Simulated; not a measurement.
**GaAs: relaxing cell and atoms**

The task, for GaAs: one run (relaxing cell and atoms).

Computed with an electronic-structure code (DFT r2SCAN, scalar-relativistic, plane waves, PAW, unless a step's input says otherwise).

**The experiment to reproduce.**

From a printed reference work, textbook, for a bulk crystal of GaAs at 298 K: lattice constant a 5.65325 ± 0.00002 Å.

The results are compared with them further down.

### Step 1. The system as given

The structure is cubic, space group F-43m (No. 216). The conventional cell has a = 5.666 Å, b = 5.666 Å, c = 5.666 Å, α = 90.00°, β = 90.00°, γ = 90.00°. Around Ga (site symmetry -43m) lie 4 As at 2.45 Å. As (site symmetry -43m) is surrounded by 4 Ga at 2.45 Å.

Structure file:

```cif
data_structure
_symmetry_space_group_name_H-M 'F-43m'
_symmetry_Int_Tables_number 216
_cell_length_a 5.6664
_cell_length_b 5.6664
_cell_length_c 5.6664
_cell_angle_alpha 90.000
_cell_angle_beta 90.000
_cell_angle_gamma 90.000
_cell_volume 181.94
loop_
_atom_site_label
_atom_site_type_symbol
_atom_site_symmetry_multiplicity
_atom_site_Wyckoff_symbol
_atom_site_fract_x
_atom_site_fract_y
_atom_site_fract_z
_atom_site_occupancy
Ga1 Ga 4 a 0.00000 0.00000 0.00000 1
As1 As 4 d 0.25000 0.25000 0.75000 1
```

### Step 2. Relaxing cell and atoms: GaAs, no spin

input.yaml reads:

```yaml
crystal:
  lattice:
    - [0.0, 2.8332, 2.8332]
    - [2.8332, 0.0, 2.8332]
    - [2.8332, 2.8332, 0.0]
  atoms:
    - { symbol: Ga, position: [0.0, 0.0, 0.0] }
    - { symbol: As, position: [0.25, 0.25, 0.25] }
scf:
  occupations: { method: gaussian, width: 0.05 }
output:
  forces: true
  stress: true
  eigenvalues: true
  write_density: true
  write_potential: true
  elf: true
  volumetric_format: npy
hamiltonian:
  xc: r2scan
kpoints:
  mp_grid: { grid: [8, 8, 8] }
relax:
  f_tol: 0.003
  cell: { stress_tol: 0.02 }
```

Command:

```console
$ dft run input.yaml --threads 8 --pin off --max-ram 16384MiB --backend cpu --events-out ev --progress --plain --runs-dir out
```

Log (excerpt; [...] marks lines left out):

```text
Warning: RAYON_NUM_THREADS=8 ignored (pool sized by the plan → 8); use --threads N
[...]
Pseudopotentials: kind: paw
Pseudopotential: Ga, paw, valence charge 13, recommended cutoff 500 eV (meta_gga), Ga.paw
Pseudopotential: As, paw, valence charge 15, recommended cutoff 500 eV (meta_gga), As.paw
Functional definition: r2SCAN
[...]
Crystal: 2 atoms, lattice volume = 45.484 Å³
Basis set: ecut = 500 eV, 1139 PW (Γ), exchange–correlation on 120×120×120 points (64 copies of the dense FFT grid, shifted against one another)
Bands: 18, of which v1, the nominal top of the filled ones, is band 14 counted from 1 (13 counted from 0)
Symmetry: 24 space group operations
Space group: F-43m (ITA 216), of the structure as read, at distance tolerance 3.6e-5 Å
k-points: 29 of 512 (time reversal used)
[...]
SCF iter   1: F=—  HF=-8655.745349 eV  |F-HF|=—  |Δ(HF+E_count)|=         —  Δρ=7.97e-3  dr2=1.08e-2  dr2_τ=4.32e-3  ethr=1.77e-3  ⟨swp⟩=5.6  Hψ=2525  notcnv=0
[...]
relax step   1: F+E_penalty+E_count = -8655.75442753 eV  Δ(F+E_penalty+E_count) = +0.000e0 eV  max|allowed force component| = 9.888e-17 eV/Å  Δτ_max = 0.0000 Å  P = +0.003 GPa  Ω = 45.484 Å³  (7 SCF iters, dr2 threshold 1.00e-7 eV, accepted)
[...]
relax step   2: F+E_penalty+E_count = -8655.75442753 eV  Δ(F+E_penalty+E_count) = -3.520e-9 eV  max|allowed force component| = 1.087e-16 eV/Å  Δτ_max = 0.0000 Å  P = +0.003 GPa  Ω = 45.484 Å³  stress off target by 2.58e-3 GPa  SCF on the basis re-selected at this cell (its energy is not [...]
SCF converged after 5 iterations
Free energy (F): -8655.754428 eV
[...]
E sigma→0 (E₀):  -8655.754428 eV
Fermi energy:    8.328618 eV
[...]
--- Forces (eV/Å), atoms counted from 1 ---
  atom   1  Ga     0.00000000     0.00000000    -0.00000000
  atom   2  As    -0.00000000    -0.00000000     0.00000000
[...]
--- Stress (GPa, compression-positive) ---
        0.002581      -0.000000      -0.000000
       -0.000000       0.002581       0.000000
       -0.000000       0.000000       0.002581
  P = ⅓ Tr σ = 0.0026 GPa (0.026 kbar)
--- Band table (eV; the first three rows and the last of 29) ---
  k-point 0: bands = ["-27.9341", "-27.9341", "-27.9341", "-27.9218", "-27.9218", "-7.3736", "-7.3736", "-7.3736", "-7.2862", "-7.2862", "-5.3121", "7.8465", "7.8465", "7.8465", "8.8079", "11.8942", "11.8942", "11.8942"]
[...]
--- Relaxed structure (1 steps of the walk, 1 accepted, 1 SCFs on fresh bases) ---
  F+E_penalty+E_count = -8655.75442753 eV   max|allowed force component| = 1.087e-16 eV/Å   (the final SCF, on the basis selected at the relaxed cell)
  cell:  # Å, volume = 45.4843 Å³
    - [0.0, 2.8332, 2.8332]
    - [2.8332, 0.0, 2.8332]
    - [2.8332, 2.8332, 0.0]
  atoms:
    - { symbol: Ga, position: [0.0, 0.0, 0.0] }
    - { symbol: As, position: [0.25, 0.25, 0.25] }
```

Wall time 14 s (8 threads of AMD EPYC (Zen 3), shared host); peak memory 0.54 GiB.

Step by step:

| step | E - E(step 1) (eV/cell) | largest force component (eV/Å) | pressure (GPa) | volume (Å³) |
| --- | --- | --- | --- | --- |
| 1 | 0.0000 | 0.0000 | 0.00 | 45.48 |
| 2 | 0.0000 | 0.0000 | 0.00 | 45.48 |

Step 1 is the start. Step 2 repeats the geometry before it on a plane-wave basis chosen anew for that cell, so its energy need not be comparable with the rows above.

Lengths and angles in the start's conventional setting:

|  | before | after | change |
| --- | --- | --- | --- |
| a (Å) | 5.666 | 5.666 | 0.0 % |
| b (Å) | 5.666 | 5.666 | 0.0 % |
| c (Å) | 5.666 | 5.666 | 0.0 % |
| volume (Å³/atom) | 22.74 | 22.74 | 0.0 % |
| shortest distance (Å) | 2.454 | 2.454 | 0.0 % |
| space group (0.01 Å) | F-43m | F-43m | same |

Forces and stress were held to the start's 24 operations: a distortion of lower symmetry was not tested.

Axes a, b and c in the maps are those of this run's conventional cell (a, b, c = 5.666, 5.666, 5.666 Å).

Density in a lattice plane of the grid's cell (edges 5.67 and 5.67 Å, at 0.000 of the third edge), which holds Ga.

Values in e/Å³, 12 rows by 12 columns:
```
 7.07  1.57  0.30  0.13  0.06  0.03  0.02  0.03  0.06  0.13  0.30  1.55
 0.38  0.30  0.21  0.15  0.10  0.06  0.05  0.06  0.10  0.15  0.22  0.30
 0.12  0.13  0.15  0.16  0.15  0.13  0.12  0.13  0.15  0.16  0.15  0.13
 0.05  0.06  0.10  0.15  0.21  0.30  0.38  0.30  0.22  0.15  0.10  0.06
 0.02  0.03  0.06  0.13  0.30  1.57  7.07  1.55  0.30  0.13  0.06  0.03
 0.02  0.02  0.05  0.12  0.38  7.07 52.59  7.07  0.38  0.12  0.05  0.02
 0.02  0.03  0.06  0.13  0.30  1.55  7.07  1.57  0.30  0.13  0.06  0.03
 0.05  0.06  0.10  0.15  0.22  0.30  0.38  0.30  0.21  0.15  0.10  0.06
 0.12  0.13  0.15  0.16  0.15  0.13  0.12  0.13  0.15  0.16  0.15  0.13
 0.38  0.30  0.22  0.15  0.10  0.06  0.05  0.06  0.10  0.15  0.21  0.30
 7.07  1.55  0.30  0.13  0.06  0.03  0.02  0.03  0.06  0.13  0.30  1.57
52.59  7.07  0.38  0.12  0.05  0.02  0.02  0.02  0.05  0.12  0.38  7.07
```
Columns run along the first of these edges and rows up along the second, over one cell in 12 and 12 even steps from the bottom left corner. Atoms in the plane (fractional): Ga at (0.00, 0.00), Ga at (0.50, 0.50).

ELF in the same plane.

Values, 12 rows by 12 columns:
```
0.07 0.18 0.29 0.34 0.15 0.04 0.02 0.04 0.15 0.34 0.30 0.18
0.24 0.29 0.51 0.49 0.33 0.15 0.07 0.15 0.33 0.49 0.51 0.30
0.24 0.34 0.49 0.53 0.49 0.34 0.24 0.34 0.49 0.53 0.49 0.34
0.07 0.15 0.33 0.49 0.51 0.29 0.24 0.30 0.51 0.49 0.33 0.15
0.02 0.04 0.15 0.34 0.29 0.18 0.07 0.18 0.30 0.34 0.15 0.04
0.01 0.02 0.07 0.24 0.24 0.07 0.45 0.07 0.24 0.24 0.07 0.02
0.02 0.04 0.15 0.34 0.30 0.18 0.07 0.18 0.29 0.34 0.15 0.04
0.07 0.15 0.33 0.49 0.51 0.30 0.24 0.29 0.51 0.49 0.33 0.15
0.24 0.34 0.49 0.53 0.49 0.34 0.24 0.34 0.49 0.53 0.49 0.34
0.24 0.30 0.51 0.49 0.33 0.15 0.07 0.15 0.33 0.49 0.51 0.29
0.07 0.18 0.30 0.34 0.15 0.04 0.02 0.04 0.15 0.34 0.29 0.18
0.45 0.07 0.24 0.24 0.07 0.02 0.01 0.02 0.07 0.24 0.24 0.07
```
Columns run along the first of these edges and rows up along the second, over one cell in 12 and 12 even steps from the bottom left corner. Atoms in the plane (fractional): Ga at (0.00, 0.00), Ga at (0.50, 0.50).

Both are smooth fields of the valence electrons: close to the nuclei they are not physical.

Maxima of ELF outside the ion cores: 0.80 on the As–Ga line, 1.1 Å from As.

### Step 3. The runs side by side

| step | volume (Å³/atom) | pressure (GPa) | energy (eV) | gap on the mesh (eV) | time |
| --- | --- | --- | --- | --- | --- |
| 2 | 22.74 | 0.0 | -8655.754 | 0.96 | 14 s |

```
                           quantity                                                                      value
relaxed cell, step 2 (conventional)  a = 5.666 Å, b = 5.666 Å, c = 5.666 Å, α = 90.00°, β = 90.00°, γ = 90.00°
```

Measured lattice constant a of GaAs: 5.65325 Å (298 K; a printed reference work, textbook). This calculation gives 5.666 Å (+0.2 %). That is the cell relaxed with r2SCAN, without thermal expansion or zero-point motion.

The gaps are Kohn-Sham values of a semilocal functional, not quasiparticle or optical gaps. Such gaps usually fall short of the measured ones.
